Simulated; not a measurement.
# GeO (SMILES [O]=[Ge]): RPA@PBE/STO-3G

Aim: the vertical ionisation energy of GeO at RPA@PBE/STO-3G, from 2 runs. 

The calculation is run with an electronic-structure code.

69 further runs of the same task are left out: 29 that didn't finish, 40 set aside as unsound or not needed.

**Experimental background.**

Germanium monoxide is a closed-shell diatomic with ten valence electrons, isovalent with CO and SiO, and it has a short, strong and polar multiple bond.

The equilibrium Ge–O distance in the X ¹Σ⁺ ground state, compiled from spectroscopy, is 1.625 Å [2]. Two other reference works give 1.651 Å [3] and 1.650 Å [4] for the gaseous molecule. These are old values, too long by about 0.03 Å, and the shorter distance is the one to set beside a computed equilibrium geometry.

The harmonic wavenumber ωₑ of the ground state is 986.49 cm⁻¹, also a compiled spectroscopic value [2]. The observed stretching fundamental of ⁷⁴Ge¹⁶O in an inert gas matrix is 973 cm⁻¹ [5]. The two are different quantities: anharmonicity lowers the fundamental by roughly 9 cm⁻¹, and the matrix can shift it further. A harmonic calculation therefore belongs beside ωₑ.

For the strength of the bond, reference works give 669 kJ/mol [6] and, in an older compilation, a dissociation energy of 6.89 eV [7]; on a common scale they differ by about 4 kJ/mol. Both are somewhat higher than the later accepted value of roughly 660 kJ/mol. The polarity of the bond appears in a total dipole moment of 3.282 D for the gaseous molecule [1].

The compiled standard entropy of the gas, 219.91 J/(mol K) [8], is an old value, lower than later tables by about 4 J/(mol K).

Sources

[1] a printed reference work, on electric dipole moments of small molecules
[2] a printed reference work, on spectroscopic constants of ground-state diatomic molecules
[3] a printed reference work, on bond energies and lengths of gaseous monoxides
[4] a printed reference work, on bond properties of heteronuclear diatomic molecules
[5] a printed reference work, on vibrational frequencies of diatomic molecules and radicals
[6] a printed reference work, on melting points, boiling points and bond dissociation energies
[7] a printed reference work, on electron affinities and diatomic molecule dissociation energies
[8] a printed reference work, on germanium electrode potentials and thermodynamic data

The runs below aren't set against these values.

**1. The system as given**

GeO: 2 atoms, total charge 0, spin state singlet. As SMILES, `[O]=[Ge]`. The shape comes from GFN2-xTB, which is rough for such elements, and wasn't checked as a minimum.

Bond lengths: O1–Ge2 1.576 Å.

**2. The energy at RPA@PBE/STO-3G**

molecule.yaml reads:

```yaml
crystal:
  periodic: [false, false, false]
  atoms:
    - symbol: O
      position_ang: [0.000000, 0.000000, 0.000000]
    - symbol: Ge
      position_ang: [0.000000, 0.000000, 1.576490]
basis:
  gaussian:
    orbitals: STO-3G
accuracy: high
hamiltonian:
  xc: pbe
correlation:
  method: rpa
  frozen_orbitals: {Ge: 9, O: 1}
```

Launch:

```console
dft run molecule.yaml --threads 1 --pin off --max-ram 2610MiB --events-out events.jsonl --progress --plain --runs-dir runs
```

The program printed:

```text
Warning: RAYON_NUM_THREADS=1 ignored (pool sized by the plan → 1); use --threads N
Functional definition: PBE
  name "PBE"
  parameter kappa = 0.804
  parameter beta = 0.06672455060314922
  exchange = pbe_x(kappa = kappa, mu = beta*pi^2/3)
  correlation = pbe_c(beta = beta)
303 factors; integrals over basis functions are off by at most 2.6e-8 eV
mean field evaluation 1: about -57634.3143 eV, gradient 2.4e2 eV
mean field evaluation 2: about -57634.2959 eV, gradient 2.4e2 eV
mean field evaluation 4: about -57817.7594 eV, gradient 5.6e1 eV
mean field evaluation 8: about -57864.2712 eV, gradient 5.7e1 eV
mean field evaluation 16: about -57872.5294 eV, gradient 3.6e-1 eV
mean field evaluation 32: about -57808.2361 eV, gradient 5.7e1 eV
mean field evaluation 64: about -57826.1511 eV, gradient 7.3e1 eV
mean field -57872.52974718 eV, -2126.7762407995 hartree, gradient 4.2e-8 eV, S^2 0.000000; 2 other end points of the search recorded, 0 dependent functions left out
10 core orbitals not correlated: weight in the atoms' cores, before any rotation towards them, 1.000 or more for the frozen orbitals, at most 0.000 for the correlated occupied ones
reference -57837.95930058 eV, -2125.5058003193 hartree; 10, 10 occupied and 3, 3 virtual orbitals, 303 factors
Total energy: -57844.57174580 eV, -2125.7488031992 hartree
```

It took 1.9 s on 1 thread of Arm Neoverse V1, shared host.

**3. The doublet cation**

molecule.yaml reads:

```yaml
crystal:
  periodic: [false, false, false]
  atoms:
    - {symbol: O, position_ang: [0.000000, 0.000000, 0.000000]}
    - {symbol: Ge, position_ang: [0.000000, 0.000000, 1.576490]}
basis:
  gaussian: {orbitals: STO-3G}
total_charge: 1
magnetization: {spin_polarized: true, initial_magnetization: 1}
hamiltonian: {xc: {name: PBE}}
correlation: {method: rpa, frozen_orbitals: {Ge: 9, O: 1}}
accuracy: high
```

Launch:

```console
dft run molecule.yaml --threads 1 --pin off --max-ram 2610MiB --events-out events.jsonl --progress --plain --runs-dir runs
```

The program printed (excerpt; [...] marks lines left out):

```text
Warning: RAYON_NUM_THREADS=1 ignored (pool sized by the plan → 1); use --threads N
[... 2 set-up lines as earlier in the session ...]
[...]
303 factors; integrals over basis functions are off by at most 2.6e-8 eV
[...]
mean field -57864.80840163 eV, -2126.4924865839 hartree, gradient 9.6e-9 eV, S^2 0.751852; 6 other end points of the search recorded, 0 dependent functions left out
10 core orbitals not correlated: weight in the atoms' cores, before any rotation towards them, 1.000 or more for the frozen orbitals, at most 0.000 for the correlated occupied ones
reference -57830.43750960 eV, -2125.2293795992 hartree; 10, 9 occupied and 3, 4 virtual orbitals, 303 factors
Total energy: -57837.86563370 eV, -2125.5023581249 hartree
```

Wall time 6.3 s (1 thread of Arm Neoverse V1, shared host); peak memory 0.11 GiB.

**4. Outcome**

At RPA@PBE/STO-3G, 10 core orbitals frozen:

| quantity | value |
| --- | --- |
| singlet GeO: total energy | -2125.74880 Eh |
| singlet GeO: RPA correlation energy (valence) | -243.0 mEh |
| doublet cation: total energy | -2125.50236 Eh |
| doublet cation: RPA correlation energy (valence) | -273.0 mEh |
| doublet cation: ⟨S²⟩ of the reference determinant | 0.752 |
| vertical ionisation energy (to the doublet cation) | 6.706 eV |

**Reading.** The vertical ionisation energy comes to 6.71 eV (647 kJ/mol). In a minimal basis such a difference can be off by several eV, whatever the method.
